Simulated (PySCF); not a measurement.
**One shape, several levels: NClO (nitrosyl chloride)**

Aim: a comparison of 3 runs (MP2/STO-6G, CISD/STO-6G, FCI/STO-6G) of NClO (nitrosyl chloride). The job is set up through a Python script.

The results are computed with PySCF 2.14.0.

19 further runs of the same task are left out: 8 that didn't finish, 11 set aside as unsound or not needed.

**What is known from experiment.**

Nitrosyl chloride is a bent triatomic molecule in which nitrogen is the central atom, bonded to oxygen and to chlorine. The properties below refer to the gas and are compiled values from reference works.

The Cl–N–O angle is 113.3° in the r0 structure, which is an effective geometry for the ground vibrational level [6]. The rotational constants of that level are A0 = 2.849 cm⁻¹, B0 = 0.191 cm⁻¹ and C0 = 0.179 cm⁻¹ [6]. Since B0 and C0 differ by only 0.012 cm⁻¹ while A0 is some fifteen times larger, the molecule is a near-prolate asymmetric top. Its total dipole moment is 1.9 D [5], and its first ionisation energy is 10.87 ± 0.01 eV [4].

The enthalpy of formation of the gas from the elements is 51.71 kJ/mol at 298.15 K [1]; a second work lists the standard value as 51.7 kJ/mol [3]. For the ideal gas at 0 K it is 12.83 ± 0.2 kcal/mol [2], or about 54 kJ/mol. The difference of about 2 kJ/mol between the two temperatures is in line with the heat contents involved, as the elements together take up slightly more heat on warming than the compound does. Zero-point motion makes the 0 K enthalpy higher, by roughly 0.7 kcal/mol, than the static energy difference between the molecule and its elements.

Sources

[1] a printed reference work, on standard thermodynamic data of inorganic substances
[2] a printed reference work, on enthalpies of formation of small gas molecules
[3] a printed reference work, on standard thermodynamic properties of inorganic substances
[4] a printed reference work, on gas-phase ionization energies and ion thermochemistry of chlorine compounds
[5] a printed reference work, on dielectric and surface properties of inorganic substances
[6] a printed reference work, on rotational constants and geometry of small molecules

This is context; the session makes no direct comparison.

### Step 1. Starting point

NClO: 3 atoms, total charge 0, spin state singlet. As SMILES, `O=NCl`. The N2–Cl3 distance was set to 2.690 Å, away from the relaxed value. At this shape a bond of the SMILES string is far longer than usual.

Bond lengths: O1–N2 1.163 Å. A long bond or contact: N2–Cl3 2.690 Å.

### Step 2. The energy at MP2/STO-6G (run 1)

The input, calc.py:

```python
from pyscf import gto, mp

mol = gto.M(
    atom=[
    ('O', (1.499018, -1.040431, 0.712898)),
    ('N', (0.509428, -1.265781, 0.144178)),
    ('Cl', (-1.001310, 0.877440, -0.456580)),
],
    max_memory=1860,
    basis='sto-6g',
    verbose=4,
)

calc0 = mol.RHF()
calc0.conv_tol = 1e-10
calc0.kernel()
if not calc0.converged:
    calc0 = calc0.newton().run(calc0.mo_coeff, calc0.mo_occ)

pt = mp.MP2(calc0, frozen=7).run()
e_tot = pt.e_tot
print('Final energy', e_tot)
```

Run with:

```
$ OMP_NUM_THREADS=1 python calc.py
```

What it wrote:

```text
PySCF version 2.14.0

[... 67 lines left out ...]
converged SCF energy = -586.6108171688
[... 1 line left out ...]
******** <class 'pyscf.mp.mp2.RMP2'> ********
nocc = 9, nmo = 12
frozen orbitals 7
E(RMP2) = -586.827522629644  E_corr = -0.216705460844513
E(SCS-RMP2) = -586.832648908464  E_corr = -0.2218317396644
E_corr(same-spin) = -0.0440940154027099
E_corr(oppo-spin) = -0.172611445441803
Final energy -586.8275226296444
```

It took 0.89 s on 1 thread of AMD EPYC 7R43 (Zen 3), shared host; peak memory 0.12 GiB.

### Step 3. The energy at CISD/STO-6G (run 2)

The input, input.py:

```python
from pyscf import gto, ci

mol = gto.Mole()
mol.atom = [
    ('O', (1.499018, -1.040431, 0.712898)),
    ('N', (0.509428, -1.265781, 0.144178)),
    ('Cl', (-1.001310, 0.877440, -0.456580)),
]
mol.max_memory = 1860
mol.verbose = 3
mol.basis = 'sto-6g'
mol.build()

hf = mol.RHF()
hf.conv_tol = 1e-10
hf.kernel()
if not hf.converged:
    hf = hf.newton().run(hf.mo_coeff, hf.mo_occ)

cisd = ci.CISD(hf, frozen=7)
cisd.kernel()
energy = cisd.e_tot
print('E(%s) = %.9f' % ('CISD', energy))
```

Run with:

```
$ OMP_NUM_THREADS=1 python input.py
```

What it wrote:

```text
converged SCF energy = -586.6108171688
E(RCISD) = -586.8161829894052  E_corr = -0.2053658206053573
E(CISD) = -586.816182989
```

Wall time 0.87 s (1 thread of AMD EPYC 7R43 (Zen 3), shared host); peak memory 0.12 GiB.

### Step 4. The energy at FCI/STO-6G (run 3)

The input, input.py:

```python
from pyscf import gto, mcscf
from pyscf import fci

molecule = gto.Mole()
molecule.atom = '''
O      1.499018    -1.040431     0.712898
N      0.509428    -1.265781     0.144178
Cl    -1.001310     0.877440    -0.456580
'''
molecule.basis = 'sto-6g'
molecule.max_memory = 1860
molecule.verbose = 4
molecule.spin = 0
molecule.build()

myscf = molecule.RHF()
myscf.conv_tol = 1e-10
myscf.kernel()
if not myscf.converged:
    myscf = myscf.newton().run(myscf.mo_coeff, myscf.mo_occ)

cas = mcscf.CASCI(myscf, myscf.mo_coeff.shape[-1] - 7, (molecule.nelec[0] - 7, molecule.nelec[1] - 7))  # full CI above the frozen core
cas.fcisolver = fci.direct_spin0.FCI(molecule)  # even spin states alone
cas.kernel()
print('<S^2> = %.4f' % cas.fcisolver.spin_square(cas.ci, cas.ncas, cas.nelecas)[0])
e_tot = cas.e_tot
print(f'total energy: {e_tot:.8f} hartree')
```

Run with:

```
$ OMP_NUM_THREADS=1 python input.py
```

What it wrote:

```text
PySCF version 2.14.0

[... 67 lines left out ...]
converged SCF energy = -586.6108171688
[... 1 line left out ...]
******** <class 'pyscf.mcscf.casci.CASCI'> ********
CAS (9e+9e, 12o), ncore = 7, nvir = 0
natorb = False
canonicalization = True
sorting_mo_energy = False
******** <class 'pyscf.fci.direct_spin0.FCISolver'> ********
max. cycles = 100
conv_tol = 1e-10
davidson only = False
linear dependence = 1e-14
level shift = 0.001
max iter space = 12
nroots = 1
pspace_size = 400
spin = None
Density matrix diagonal elements [1.99212275 1.990162   1.99777512 1.96371944 1.90791244 1.97522527
 1.96649318 1.9993638  1.48172788 0.55880498 0.13525621 0.03143692]
CASCI converged
CASCI E = -586.861755972888  E(CI) = -66.7867676955138  S^2 = 0.0000000
<S^2> = 0.0000
total energy: -586.86175597 hartree
```

It took 1.7 s on 1 thread of AMD EPYC 7R43 (Zen 3), shared host; peak memory 0.13 GiB.

### Step 5. Overview of the runs

```
run        level  energy (Eh)  dipole moment (D) of the reference  HOMO energy (eV)  LUMO energy (eV)  wall time
  1   MP2/STO-6G  -586.827523                                5.41             -7.38              0.13     0.89 s
  2  CISD/STO-6G  -586.816183                                5.41             -7.38              0.13     0.87 s
  3   FCI/STO-6G  -586.861756                                5.41             -7.38              0.13      1.7 s
```

### Step 6. Summary of results

| quantity | value |
| --- | --- |
| run 3: total energy | -586.86176 Eh |
| run 3: dipole moment (Hartree–Fock density) | 5.41 D |
| run 3: HOMO energy (Hartree–Fock orbitals) | -7.38 eV |
| run 3: LUMO energy (Hartree–Fock orbitals) | 0.13 eV |
| run 3: HOMO–LUMO gap (Hartree–Fock orbitals) | 7.50 eV |
| run 3: correlation energy (7 core orbitals frozen) | -250.9 mEh |

What this shows: Against full CI in this basis: MP2 +34.2 mEh; CISD +45.6 mEh. In runs 1, 2, 3 the basis is minimal, so the values are rough. All runs together took 3.5 s, the longest 1.7 s.
